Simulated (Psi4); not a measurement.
# GeH3F (fluorogermane): B3LYP/6-31G(d) (Cartesian functions)

What is the vertical ionisation energy of GeH3F (fluorogermane) at B3LYP/6-31G* (Cartesian functions)? 

The calculation is run with Psi4 1.11.

1 further run of the same task is left out (set aside as unsound or not needed).

**What is known from experiment.**

Vibrational spectroscopy of the gas gives all six fundamentals of this C₃ᵥ molecule, here as compiled values. The Ge–H stretches lie at 2120.6 cm⁻¹ (ν₁, a₁) and 2131.8 cm⁻¹ (ν₄, e) [1]. The GeH₃ deformations follow at 859.0 cm⁻¹ (ν₂, a₁) and 874.2 cm⁻¹ (ν₅, e), the Ge–F stretch at 689.1 cm⁻¹ (ν₃, a₁) and the GeH₃ rock at 642.5 cm⁻¹ (ν₆, e) [1]. These are observed fundamentals, so they include anharmonicity. It matters most for the Ge–H stretches, where harmonic wavenumbers lie higher by very roughly 70 cm⁻¹.

Microwave and infrared spectroscopy together give a Ge–F bond length of 1.732 Å in the gas, also a compiled value [2]. Zero-point motion generally makes a bond length derived from rotational constants slightly longer than the equilibrium one, here by perhaps a few thousandths of an ångström.

Photoelectron spectroscopy of the gas gives a compiled vertical ionisation energy of 12.3 eV for the 2e orbital [3]. The label counts valence orbitals only, since an all-electron numbering would also include e orbitals of the germanium core. The matching calculated quantity is the energy difference between cation and neutral molecule, both at the neutral geometry; an adiabatic value would also include the relaxation of the cation.

Sources

[1] a printed reference work, on vibrational frequencies of small polyatomic molecules
[2] a printed reference work, on gas-phase molecular structures, bond lengths and angles
[3] a printed reference work, on photoelectron ionization energies of small inorganic molecules

This is context; the session makes no direct comparison.

### 1 The system as given

GeH3F has 5 atoms, charge 0, and is taken as a singlet. SMILES: `[F][GeH3]`. The shape is that of a PBE0-D4/def2-TZVP optimisation.

Bond lengths: F1–Ge2 1.742 Å, Ge2–H3 1.533 Å, Ge2–H4 1.533 Å, Ge2–H5 1.533 Å. Angles: F1–Ge2–H3 106.2°, F1–Ge2–H4 106.2°, F1–Ge2–H5 106.3°, H3–Ge2–H4 112.5°, H3–Ge2–H5 112.5°, H4–Ge2–H5 112.5°.

### 2 Energy and gradient at B3LYP/6-31G(d) (Cartesian functions)

fgeh3.xyz reads:

```xyz
5
FGeH3
F     -1.046500     0.474300     1.162200
Ge     0.068200    -0.041600    -0.072800
H      1.331000    -0.512000     0.658600
H     -0.627800    -1.178000    -0.831200
H      0.325100     1.183600    -0.958100
```

fgeh3.py reads:

```python
import psi4

psi4.set_memory(1600000000)
psi4.set_num_threads(1)
psi4.core.set_output_file('output.dat', False)

with open('fgeh3.xyz') as f:
    atoms = ''.join(f.readlines()[2:])
mol = psi4.geometry('0 1\n' + atoms + 'symmetry c1')

psi4.set_options({
    'puream': False,
    'e_convergence': 1e-09,
    'd_convergence': 1e-08,
    'scf_type': 'pk',
    'dft_radial_points': 99,
    'dft_spherical_points': 590,
})

E, wfn = psi4.gradient('b3lyp/6-31G*', molecule=mol, return_wfn=True)
print('gradient / Eh bohr^-1')
print(E.np.round(6))
print(f'energy = {wfn.energy():.10f} Eh')
```

Command:

```
$ python fgeh3.py
```

output.dat:

```text
[...]
  Running in c1 symmetry.
[...]
  Nuclear repulsion =  126.699029936138061
[...]
  Multiplicity = 1
[...]
  Nalpha       = 22
  Nbeta        = 22
[...]
    Number of basis functions: 56
[...]
   @RKS iter   1: -2176.91717793721136   -1.90356e+00   5.17338e-02 ADIIS/DIIS
[...]
   @RKS iter  10: -2178.42550318858048   -5.00222e-12   7.86897e-09 DIIS
[...]
    Orbital Energies [Eh]
    ---------------------
    Doubly Occupied:
       1A   -398.782257     2A    -49.838486     3A    -44.363406
       4A    -44.362716     5A    -44.362716     6A    -24.655695
       7A     -6.265210     8A     -4.437756     9A     -4.434743
      10A     -4.434743    11A     -1.253007    12A     -1.239336
      13A     -1.239335    14A     -1.236390    15A     -1.236390
      16A     -1.117097    17A     -0.574115    18A     -0.414927
      19A     -0.405172    20A     -0.405163    21A     -0.336716
      22A     -0.336694
[...]
  @RKS Final Energy: -2178.42550318858048
   => Energetics <=
    Nuclear Repulsion Energy =            126.6990299361380607
    One-Electron Energy =               -3287.3968146152928966
    Two-Electron Energy =                1055.2316670756501935
    DFT Exchange-Correlation Energy =     -72.9593855850759638
    Empirical Dispersion Energy =           0.0000000000000000
    VV10 Nonlocal Energy =                  0.0000000000000000
    Total Energy =                      -2178.4255031885800236
[...]
 Multipole Moments:
 ------------------------------------------------------------------------------------
     Multipole            Electronic (a.u.)      Nuclear  (a.u.)        Total (a.u.)
 ------------------------------------------------------------------------------------
 L = 1.  Multiply by 2.5417464519 to convert [e a0] to [Debye]
 Dipole X            :          0.2904358            0.2320869            0.5225227
 Dipole Y            :         -0.1338585           -0.1077987           -0.2416572
 Dipole Z            :         -0.3221982           -0.2568343           -0.5790326
 Magnitude           :                                                    0.8165212
[...]
  -Total Gradient:
     Atom            X                  Y                   Z
    ------   -----------------  -----------------  -----------------
       1        0.002859165997    -0.001332622219    -0.003161958526
       2        0.001627550709    -0.000722228581    -0.001808729213
       3       -0.003577498046     0.001408567637    -0.000521323867
       4        0.000543982415     0.002799879974     0.002613608782
       5       -0.001450735035    -0.002154063808     0.002876347251
[...]
```

Standard output:

```text
gradient / Eh bohr^-1
[[ 0.002859 -0.001333 -0.003162]
 [ 0.001628 -0.000722 -0.001809]
 [-0.003577  0.001409 -0.000521]
 [ 0.000544  0.0028    0.002614]
 [-0.001451 -0.002154  0.002876]]
energy = -2178.4255031886 Eh
```

It took 6 s on 1 thread of Intel Xeon 6975P-C (Granite Rapids), shared host; peak memory 0.62 GiB.

### 3 The doublet cation at the same level

calc.in reads:

```
memory 1600 mb

molecule {
  1 2
  F     -1.97759839     0.89629710     2.19623970
  Ge     0.12887932    -0.07861261    -0.13757206
  H      2.51522547    -0.96753978     1.24457363
  H     -1.18637006    -2.22609737    -1.57074035
  H      0.61434996     2.23667984    -1.81054660
  units bohr
  symmetry c1
  no_reorient
  no_com
}

set {
  basis 6-31G*
  reference uks
  puream false
  e_convergence 1e-09
  d_convergence 1e-08
  scf_type pk
  dft_radial_points 99
  dft_spherical_points 590
  maxiter 100
}

e_tot, wfn = gradient('b3lyp', return_wfn=True)
oeprop(wfn, 'QUADRUPOLE', 'MAYER_INDICES', 'WIBERG_LOWDIN_INDICES', title='B3LYP')
```

Command:

```
$ psi4 -i calc.in -o calc.out -n 1
```

calc.out, cut to the lines that bear on the results:

```text
[...]
  Running in c1 symmetry.
[...]
  Nuclear repulsion =  126.699030089755894
[...]
  Multiplicity = 2
[...]
  Nalpha       = 22
  Nbeta        = 21
[...]
    Number of basis functions: 56
[...]
   @UKS iter   1: -2176.53271485273990   -1.51910e+00   5.15476e-02 DIIS/ADIIS
[...]
   @UKS iter  21: -2177.98160577035969   -1.36424e-12   6.98733e-09 DIIS
[...]
   @S^2 Observed:                7.619841363E-01
[...]
  @UKS Final Energy: -2177.98160577035969
   => Energetics <=
    Nuclear Repulsion Energy =            126.6990300897558939
    One-Electron Energy =               -3274.0875311446134219
    Two-Electron Energy =                1042.0566942958446361
    DFT Exchange-Correlation Energy =     -72.6497990113465590
    Empirical Dispersion Energy =           0.0000000000000000
    VV10 Nonlocal Energy =                  0.0000000000000000
    Total Energy =                      -2177.9816057703592378
[...]
  -Total Gradient:
     Atom            X                  Y                   Z
    ------   -----------------  -----------------  -----------------
       1        0.001221816862     0.005684791944    -0.004133496852
       2        0.006003051630    -0.054550397350     0.016366916406
       3       -0.015184751310     0.020038491312    -0.014167770144
       4        0.007442128465     0.027725698845     0.003058927469
       5        0.000520431887     0.001100824299    -0.001127024175
[...]
 Multipole Moments:
 ------------------------------------------------------------------------------------
     Multipole            Electronic (a.u.)      Nuclear  (a.u.)        Total (a.u.)
 ------------------------------------------------------------------------------------
 L = 1.  Multiply by 2.5417464519 to convert [e a0] to [Debye]
 Dipole X            :         12.1670628          -11.7310419            0.4360209
 Dipole Y            :         -5.1553302            4.5941131           -0.5612171
 Dipole Z            :        -13.5537634           13.2271381           -0.3266254
 Magnitude           :                                                    0.7821528
 L = 2.  Multiply by 1.3450342976 to convert [e a0^2] to [Debye ang]
 Quadrupole XX       :        -57.1870827           43.8408336          -13.3462491
 Quadrupole XY       :         14.9710147          -14.6953518            0.2756628
[...]
```

Wall time 14 s (1 thread of Intel Xeon 6975P-C (Granite Rapids), shared host); peak memory 0.62 GiB.

### 4 Results

Level: B3LYP/6-31G* (Cartesian functions).

| quantity | value |
| --- | --- |
| singlet GeH3F: total energy | -2178.42550 Eh |
| singlet GeH3F: dipole moment | 2.08 D |
| singlet GeH3F: HOMO energy | -9.16 eV |
| singlet GeH3F: LUMO energy | -0.25 eV |
| singlet GeH3F: HOMO–LUMO gap | 8.91 eV |
| singlet GeH3F: largest force on an atom | 0.230 eV/Å |
| doublet cation: total energy | -2177.98161 Eh |
| doublet cation: HOMO energy (highest over α and β) | -16.35 eV |
| doublet cation: LUMO energy (lowest over α and β) | -14.99 eV |
| doublet cation: ⟨S²⟩ | 0.762 |
| doublet cation: largest force on an atom | 2.945 eV/Å |
| vertical ionisation energy (to the doublet cation) | 12.079 eV |

What this shows: The vertical ionisation energy comes to 12.08 eV (1165 kJ/mol). The negative HOMO energy of the first species, 9.16 eV, lies 2.92 eV below that difference.
